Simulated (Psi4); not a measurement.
**M06-L/may-cc-pVTZ (sweep point 7) run of OF2 (oxygen difluoride)**

Aim: the vertical ionisation energy of OF2 (oxygen difluoride) at M06-L/may-cc-pVTZ (sweep point 7), from 2 runs. The job is set up through a Python script.

The calculation is run with Psi4 1.11.

**Experimental background.**

Oxygen difluoride, F₂O: measured properties of the free molecule

Oxygen difluoride is a bent molecule of C₂ᵥ symmetry, in which two equal single bonds join the fluorine atoms to a central oxygen that keeps two lone pairs. All values here are for the gas and come from reference works.

Microwave spectroscopy gives an equilibrium O–F distance of 1.4053 Å and an equilibrium F–O–F angle of 103.07° [6]. Another compilation lists 1.42 Å [5], an older value that is too long by about 0.015 Å. The angle hardly changes between compilations: 103.1° for the effective r₀ structure [4] and 103.2° [5].

Because the two fluorine atoms lie close to the axis of least inertia, the molecule is a near-prolate asymmetric top. Its rotational constants in the ground vibrational level are A₀ = 1.961 cm⁻¹, B₀ = 0.363 cm⁻¹ and C₀ = 0.306 cm⁻¹ [4].

Although the bonds are polar, the total dipole moment is small, listed as 0.297 D [7] and 0.30 D [8]. A further entry of 0.2 D [5] is old and coarse, and is too low.

The bonds are weak, and the molecule lies slightly above its elements in enthalpy. The formation enthalpy of the ideal gas at 0 K is 6.40 ± 0.38 kcal/mol [3]. The standard enthalpy of formation is given as 24.7 kJ/mol [1], or about 5.9 kcal/mol; an older compiled value at 298.15 K is 5.5 kcal/mol [2], which is somewhat low. The step from 6.40 to 5.9 kcal/mol is about what the heat contents of the molecule and its elements require between 0 K and room temperature. Zero-point energy matters here: it raises the 0 K formation enthalpy by roughly 0.7 kcal/mol over the static reaction energy, which is more than the quoted uncertainty.

Sources

[1] a printed reference work, on thermochemical data of elements and inorganic compounds
[2] a printed reference work, on heats and free energies of formation, inorganic compounds
[3] a printed reference work, on enthalpies of formation of small gas molecules
[4] a printed reference work, on rotational constants and geometry of small molecules
[5] a printed reference work, on dipole moments and bond data of small molecules
[6] a printed reference work, on gas-phase molecular structures of inorganic molecules
[7] a printed reference work, on dielectric and surface properties of inorganic substances
[8] a printed reference work, on bond lengths and dipole moments of small molecules

This is context; the session makes no direct comparison.

## 1. The structure to begin with

The species is OF2 (3 atoms), meant as a singlet with charge 0. As SMILES, `FOF`. Geometry: relaxed at GFN2-xTB.

Bond lengths: F1–O2 1.366 Å, O2–F3 1.366 Å. Angles: F1–O2–F3 106.0°.

## 2. A single-point energy at M06-L/may-cc-pVTZ (sweep point 7)

File calc.py:

```python
import psi4

psi4.set_memory('1600 MB')
psi4.set_num_threads(1)
psi4.set_output_file('run.log', False)

geom = psi4.geometry("""
F      1.80693722    -0.62461118     0.92766655
O      0.00137950     1.02971177     0.11351585
F     -1.80831672    -0.40510059    -1.04118240
units au
symmetry c1
""")

options = {'basis': 'may-cc-pVTZ', 'reference': 'rks', 'puream': True, 'scf_type': 'pk', 'dft_radial_points': 99, 'dft_spherical_points': 590}
psi4.set_options(options)

e_tot, wfn = psi4.energy('M06-L', return_wfn=True)
print(f'M06-L energy: {e_tot:.10f} Eh')
```

Run with:

```sh
$ python calc.py
```

run.log:

```text
[...]
  Running in c1 symmetry.
[...]
  Nuclear repulsion =   75.433387308923216
[...]
  Multiplicity = 1
[...]
  Nalpha       = 13
  Nbeta        = 13
[...]
    Number of basis functions: 102
[...]
   @RKS iter   1:  -274.69528362816220   -2.75505e-01   2.91773e-03 DIIS/ADIIS
[...]
   @RKS iter   9:  -274.71648388506719   -5.34118e-09   4.37656e-08 DIIS
[...]
    Orbital Energies [Eh]
    ---------------------
    Doubly Occupied:
       1A    -24.593496     2A    -24.593298     3A    -19.187712
       4A     -1.335891     5A     -1.222535     6A     -0.912110
       7A     -0.603652     8A     -0.543548     9A     -0.511427
      10A     -0.419878    11A     -0.409925    12A     -0.407666
      13A     -0.282700
[...]
  @RKS Final Energy:  -274.71648388506719
   => Energetics <=
    Nuclear Repulsion Energy =             75.4333873089232156
    One-Electron Energy =                -531.3629900206392449
    Two-Electron Energy =                 210.4918699122542876
    DFT Exchange-Correlation Energy =     -29.2787510856054780
    Empirical Dispersion Energy =           0.0000000000000000
    VV10 Nonlocal Energy =                  0.0000000000000000
    Total Energy =                       -274.7164838850671913
[...]
 Multipole Moments:
 ------------------------------------------------------------------------------------
     Multipole            Electronic (a.u.)      Nuclear  (a.u.)        Total (a.u.)
 ------------------------------------------------------------------------------------
 L = 1.  Multiply by 2.5417464519 to convert [e a0] to [Debye]
 Dipole X            :         -0.0190350            0.0249991            0.0059641
 Dipole Y            :         -0.3699530            0.4617161            0.0917631
 Dipole Z            :         -0.0000000           -0.0000000           -0.0000000
 Magnitude           :                                                    0.0919567
[...]
```

On the terminal:

```text
M06-L energy: -274.7164838851 Eh
```

Wall time 14 s (1 thread of Intel Xeon Platinum 8488C (Sapphire Rapids), shared host); peak memory 0.72 GiB.

## 3. The doublet cation

File calc.py:

```python
import psi4

psi4.set_memory(1600000000)
psi4.set_num_threads(1)
psi4.core.set_output_file('psi4.out', False)

mol = psi4.geometry("""
1 2
F      1.80693722    -0.62461118     0.92766655
O      0.00137950     1.02971177     0.11351585
F     -1.80831672    -0.40510059    -1.04118240
units bohr
symmetry c1
""")

psi4.set_options({
    'basis': 'may-cc-pVTZ',
    'reference': 'uks',
    'puream': True,
    'scf_type': 'pk',
    'dft_radial_points': 99,
    'dft_spherical_points': 590,
    'maxiter': 150,
})

result, w = psi4.energy("m06-l", return_wfn=True)
print(f'm06-l energy: {result:.10f} Eh')
```

Run with:

```sh
$ python calc.py
```

psi4.out:

```text
[...]
  Running in c1 symmetry.
[...]
  Nuclear repulsion =   75.433387308923216
[...]
  Multiplicity = 2
[...]
  Nalpha       = 13
  Nbeta        = 12
[...]
    Number of basis functions: 102
[...]
   @UKS iter   1:  -274.17270377656075    2.47075e-01   4.65131e-03 ADIIS/DIIS
[...]
   @UKS iter  10:  -274.25367045443988   -4.49191e-08   4.60226e-07 DIIS
[...]
   @S^2 Observed:                7.542947535E-01
[...]
    Orbital Energies [Eh]
    ---------------------
    Alpha Occupied:
       1A    -25.006434     2A    -25.006167     3A    -19.675824
       4A     -1.741764     5A     -1.607937     6A     -1.328449
       7A     -0.996853     8A     -0.938856     9A     -0.934128
      10A     -0.810053    11A     -0.787764    12A     -0.778578
      13A     -0.721168
    Alpha Virtual:
      14A     -0.517388    15A     -0.475983    16A     -0.155238
      17A     -0.116406    18A     -0.112846    19A     -0.112193
      20A     -0.037603    21A     -0.032823    22A     -0.030403
      23A     -0.018684    24A     -0.016815    25A      0.051874
[...]
  @UKS Final Energy:  -274.25367045443988
   => Energetics <=
    Nuclear Repulsion Energy =             75.4333873089232156
    One-Electron Energy =                -521.0959835132866829
    Two-Electron Energy =                 200.2036803993712510
    DFT Exchange-Correlation Energy =     -28.7947546494476931
    Empirical Dispersion Energy =           0.0000000000000000
    VV10 Nonlocal Energy =                  0.0000000000000000
    Total Energy =                       -274.2536704544398845
[...]
 Multipole Moments:
 ------------------------------------------------------------------------------------
     Multipole            Electronic (a.u.)      Nuclear  (a.u.)        Total (a.u.)
 ------------------------------------------------------------------------------------
 L = 1.  Multiply by 2.5417464519 to convert [e a0] to [Debye]
 Dipole X            :         -0.0101537            0.0249991            0.0148454
 Dipole Y            :         -0.2035267            0.4617161            0.2581893
 Dipole Z            :         -0.0000000           -0.0000000           -0.0000000
 Magnitude           :                                                    0.2586158
[...]
```

On the terminal:

```text
m06-l energy: -274.2536704544 Eh
```

It took 23 s on 1 thread of Intel Xeon Platinum 8488C (Sapphire Rapids), shared host; peak memory 0.72 GiB.

## 4. Results

At M06-L/may-cc-pVTZ (sweep point 7):

| quantity | value |
| --- | --- |
| singlet OF2: total energy | -274.71648 Eh |
| singlet OF2: dipole moment | 0.23 D |
| singlet OF2: HOMO energy | -7.69 eV |
| singlet OF2: LUMO energy | -2.98 eV |
| singlet OF2: HOMO–LUMO gap | 4.71 eV |
| doublet cation: total energy | -274.25367 Eh |
| doublet cation: HOMO energy (highest over α and β) | -19.62 eV |
| doublet cation: LUMO energy (lowest over α and β) | -17.46 eV |
| doublet cation: ⟨S²⟩ | 0.754 |
| vertical ionisation energy (to the doublet cation) | 12.594 eV |

In words: Removing an electron at fixed nuclei costs 12.59 eV (290 kcal/mol). −ε(HOMO) before ionisation, 7.69 eV, is 4.90 eV below this ionisation energy.
